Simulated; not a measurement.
# AlO (oxoaluminum) at 6 levels

Wanted: a comparison of 6 runs (U-r2SCAN/6-31G, UB3LYP/6-31G, UPBE/3-21G, USVWN5/6-31G, UBCCD(T)/6-31G, UCCSD(T)/6-31G) of AlO (oxoaluminum). 

Program for the calculation: unnamed code.

48 further runs of the same task are left out: 2 that didn't finish, 46 set aside as unsound or not needed.

**What is known from experiment.**

Q: How long is the bond?
A: A compiled value for the doublet Σ ground state is 1.6176 Å [4].

Q: What is known of its rotation and vibration?
A: For ²⁷Al¹⁶O in its ²Σ⁺ ground state, the compiled equilibrium rotational constant B_e is 0.6413856 cm⁻¹ [5]. The harmonic wavenumber ω_e is given as 979.49 cm⁻¹ [5] and 979.2 cm⁻¹ [1]. Both are harmonic constants, to be set beside a harmonic calculation; anharmonicity puts the observed fundamental lower by roughly 14 cm⁻¹.

Q: How strong is the bond?
A: Compiled spectroscopic data give D₀ = 4.23 × 10⁴ cm⁻¹, counted from the ground vibrational state [1]; this is about 5.2 eV. Two older compiled values lie on either side, at 106 kcal/mol (about 4.6 eV) [2] and 5.98 eV [3]. The first is preferred, since later determinations fall near 5.3 eV and the older two miss them widely.

Q: What separates D₀ from a calculated well depth?
A: Zero-point energy makes the well depth larger than D₀ by about 0.06 eV. A calculation without spin-orbit coupling adds roughly 0.02 eV more, because it misses the lowering of the separated atoms.

Q: What is the enthalpy of formation?
A: Compiled values for the gas are 91.2 kJ/mol [6] and 83.68 kJ/mol [7]. Both are old, and later evaluations are lower, near 67 kJ/mol.

Sources

[1] a printed reference work, on spectroscopic constants of ground-state diatomic molecules
[2] a printed reference work, on flame atomization and dissociation of metal compounds
[3] a printed reference work, on flame emission and atomic absorption spectrometry
[4] a printed reference work, on bond properties of heteronuclear diatomic molecules
[5] a printed reference work, on spectroscopic constants of diatomic molecules
[6] a printed reference work, on standard thermodynamic properties of inorganic substances
[7] a printed reference work, on thermochemical data of aluminium and boron compounds

This is context; the session makes no direct comparison.

### Step 1. The system as given

The species is AlO (2 atoms), meant as a doublet with charge 0. As SMILES, `[O]=[Al]`. The Al2–O1 distance was set to 4.050 Å, away from the relaxed value.

### Step 2. The energy at U-r2SCAN/6-31G (run 1)

File run.yaml:

```yaml
basis:
  gaussian: {orbitals: 6-31G}
crystal:
  periodic: [false, false, false]
  atoms:
    - {symbol: O, position_ang: [0.000000, -0.000000, -2.454730]}
    - {symbol: Al, position_ang: [-0.000000, 0.000000, 1.594970]}
accuracy: high
magnetization: {spin_polarized: true, initial_magnetization: 1}
hamiltonian: {xc: r2scan}
```

Launch:

```console
$ dft run run.yaml --threads 1 --pin off --max-ram 3480MiB --events-out events.jsonl --progress --plain --runs-dir runs
```

The log of the run:

```text
Warning: RAYON_NUM_THREADS=1 ignored (pool sized by the plan → 1); use --threads N
Functional definition: r2SCAN
  name "r2SCAN"
  parameter k0 = 0.174
  parameter k1 = 0.065
  parameter a1 = 4.9479
  exchange = r2scan_x(k0 = k0, k1 = k1, a1 = a1)
  correlation = r2scan_c
373 factors; integrals over basis functions are off by at most 4.0e-9 eV
mean field evaluation 1: about -8598.6872 eV, gradient 6.1e1 eV
mean field evaluation 2: about -8180.3624 eV, gradient 5.7e1 eV
mean field evaluation 4: about -8552.7070 eV, gradient 1.1e2 eV
mean field evaluation 8: about -8634.0552 eV, gradient 5.1e0 eV
mean field evaluation 16: about -8635.3249 eV, gradient 4.8e-1 eV
mean field evaluation 32: about -8635.5231 eV, gradient 6.2e-6 eV
mean field evaluation 64: about -8634.0552 eV, gradient 5.1e0 eV
mean field evaluation 96: about -8634.9912 eV, gradient 2.7e-1 eV
mean field evaluation 128: about -8634.9485 eV, gradient 4.7e-3 eV
mean field evaluation 160: about -8634.9925 eV, gradient 4.0e-3 eV
mean field evaluation 192: about -8635.3937 eV, gradient 5.2e-1 eV
mean field evaluation 224: about -8635.4435 eV, gradient 1.6e-1 eV
mean field evaluation 256: about -8635.0755 eV, gradient 2.0e0 eV
mean field evaluation 288: about -8631.2023 eV, gradient 1.8e1 eV
mean field evaluation 320: about -8635.1566 eV, gradient 5.0e0 eV
mean field -8635.52310622 eV, -317.3496207856 hartree, gradient 1.2e-8 eV, S^2 1.418237; 25 other end points of the search recorded, 0 dependent functions left out
reference -8635.52311064 eV, -317.3496209481 hartree; 11, 10 occupied and 11, 12 virtual orbitals, 373 factors
Total energy: -8635.52311064 eV, -317.3496209481 hartree
```

Run time: 30 s. Hardware: 1 thread of Intel Xeon Platinum 8488C (Sapphire Rapids), shared host; peak memory 0.19 GiB.

### Step 3. A single-point energy at UB3LYP/6-31G (run 2)

File job.yaml:

```yaml
crystal:
  periodic: [false, false, false]
  atoms:
    - {symbol: O, position_ang: [0.000000, -0.000000, -2.454730]}
    - {symbol: Al, position_ang: [-0.000000, 0.000000, 1.594970]}
basis:
  gaussian:
    orbitals: 6-31G
magnetization:
  spin_polarized: true
  initial_magnetization: 1
hamiltonian:
  xc: {name: B3LYP}
accuracy: high
```

Launch:

```console
$ dft run job.yaml --threads 1 --pin off --max-ram 3480MiB --events-out events.jsonl --progress --plain --runs-dir runs
```

The log of the run, cut to the lines that bear on the results:

```text
Warning: RAYON_NUM_THREADS=1 ignored (pool sized by the plan → 1); use --threads N
Functional definition: B3LYP
  name "B3LYP"
[...]
373 factors; integrals over basis functions are off by at most 4.0e-9 eV
[...]
mean field -8638.05428860 eV, -317.4426400226 hartree, gradient 1.2e-8 eV, S^2 1.435828; 12 other end points of the search recorded, 0 dependent functions left out
reference -8638.05431713 eV, -317.4426410712 hartree; 11, 10 occupied and 11, 12 virtual orbitals, 373 factors
Total energy: -8638.05431713 eV, -317.4426410712 hartree
```

Run time: 7.2 s. Hardware: 1 thread of Intel Xeon Platinum 8488C (Sapphire Rapids), shared host; peak memory 0.13 GiB.

### Step 4. A single-point energy at UPBE/3-21G (run 3)

File run.yaml:

```yaml
crystal:
  periodic: [false, false, false]
  atoms:
    - {symbol: O, position_ang: [0.000000, -0.000000, -2.454730]}
    - {symbol: Al, position_ang: [-0.000000, 0.000000, 1.594970]}
basis:
  gaussian:
    orbitals: 3-21G.json
hamiltonian:
  xc: {name: PBE}
accuracy: high
magnetization:
  spin_polarized: true
  initial_magnetization: 1
```

The basis set 3-21G is read from a file made from the Basis Set Exchange's data (not shown).

Launch:

```console
$ dft run run.yaml --threads 1 --pin off --max-ram 3480MiB --events-out events.jsonl --progress --plain --runs-dir runs
```

The log of the run, cut to the lines that bear on the results:

```text
Warning: RAYON_NUM_THREADS=1 ignored (pool sized by the plan → 1); use --threads N
Functional definition: PBE
  name "PBE"
[...]
376 factors; integrals over basis functions are off by at most 6.0e-9 eV
[...]
mean field -8584.46001857 eV, -315.4730869266 hartree, gradient 1.3e-8 eV, S^2 1.400163; 19 other end points of the search recorded, 0 dependent functions left out
reference -8584.46002110 eV, -315.4730870195 hartree; 11, 10 occupied and 11, 12 virtual orbitals, 376 factors
Total energy: -8584.46002110 eV, -315.4730870195 hartree
```

It took 9.9 s on 1 thread of Intel Xeon Platinum 8488C (Sapphire Rapids), shared host; peak memory 0.12 GiB.

Runs 4 to 5 aren't shown in full; the table further down has their settings and results.

### Step 5. The energy at UCCSD(T)/6-31G (run 6)

File job.yaml:

```yaml
crystal:
  periodic: [false, false, false]
  atoms:
    - {symbol: O, position_ang: [0.000000, -0.000000, -2.454730]}
    - {symbol: Al, position_ang: [-0.000000, 0.000000, 1.594970]}
basis:
  gaussian: {orbitals: 6-31G}
magnetization: {spin_polarized: true, initial_magnetization: 1}
correlation: {method: ccsd_t, frozen_orbitals: {Al: 5, O: 1}}
accuracy: high
scf: {omitted_lower_state_checks: [cluster_reference, increment]}
```

Launch:

```console
$ dft run job.yaml --threads 1 --pin off --max-ram 3480MiB --events-out events.jsonl --progress --plain --runs-dir runs
```

The log of the run:

```text
Warning: RAYON_NUM_THREADS=1 ignored (pool sized by the plan → 1); use --threads N
[... 27 lines left out ...]
6 core orbitals not correlated: weight in the atoms' cores, before any rotation towards them, 1.000 or more for the frozen orbitals, at most 0.000 for the correlated occupied ones
[... 61 lines left out ...]
Total energy: -8618.49970975 eV, -316.7240225045 hartree
Checks for a lower state left out: cluster_reference, increment
```

Run time: 1.9 s. Hardware: 1 thread of Intel Xeon Platinum 8488C (Sapphire Rapids), shared host.

### Step 6. Overview of the runs

```tsv
run	level	frozen core orbitals	energy (Eh)	⟨S²⟩	wall time
1	U-r2SCAN/6-31G	–	-317.349621	1.418	30 s
2	UB3LYP/6-31G	–	-317.442641	1.436	7.2 s
3	UPBE/3-21G	–	-315.473087	1.400	9.9 s
4	USVWN5/6-31G	–	-315.810825	1.294	3.9 s
5	UBCCD(T)/6-31G	6	-316.724015	1.753	2 s
6	UCCSD(T)/6-31G	6	-316.724023	1.753	1.9 s
```

### Step 7. Outcome

```
                                          quantity          value
                               run 6: total energy  -316.72402 Eh
run 6: correlation energy (6 core orbitals frozen)      -88.3 mEh
                             run 6: (T) correction      -0.55 mEh
          run 6: ⟨S²⟩ of the reference determinant          1.753
                              run 6: T1 diagnostic          0.012
```

Totals of different functionals can't be ranked against each other. Spin contamination of the reference: run 5 ⟨S²⟩ = 1.75, run 6 ⟨S²⟩ = 1.75, run 2 ⟨S²⟩ = 1.44, run 1 ⟨S²⟩ = 1.42, run 3 ⟨S²⟩ = 1.40, run 4 ⟨S²⟩ = 1.29. Where it is this large, the reference is a mixture of spin states, and values that rest on it are in doubt. All runs together took 55 s, the longest 30 s.
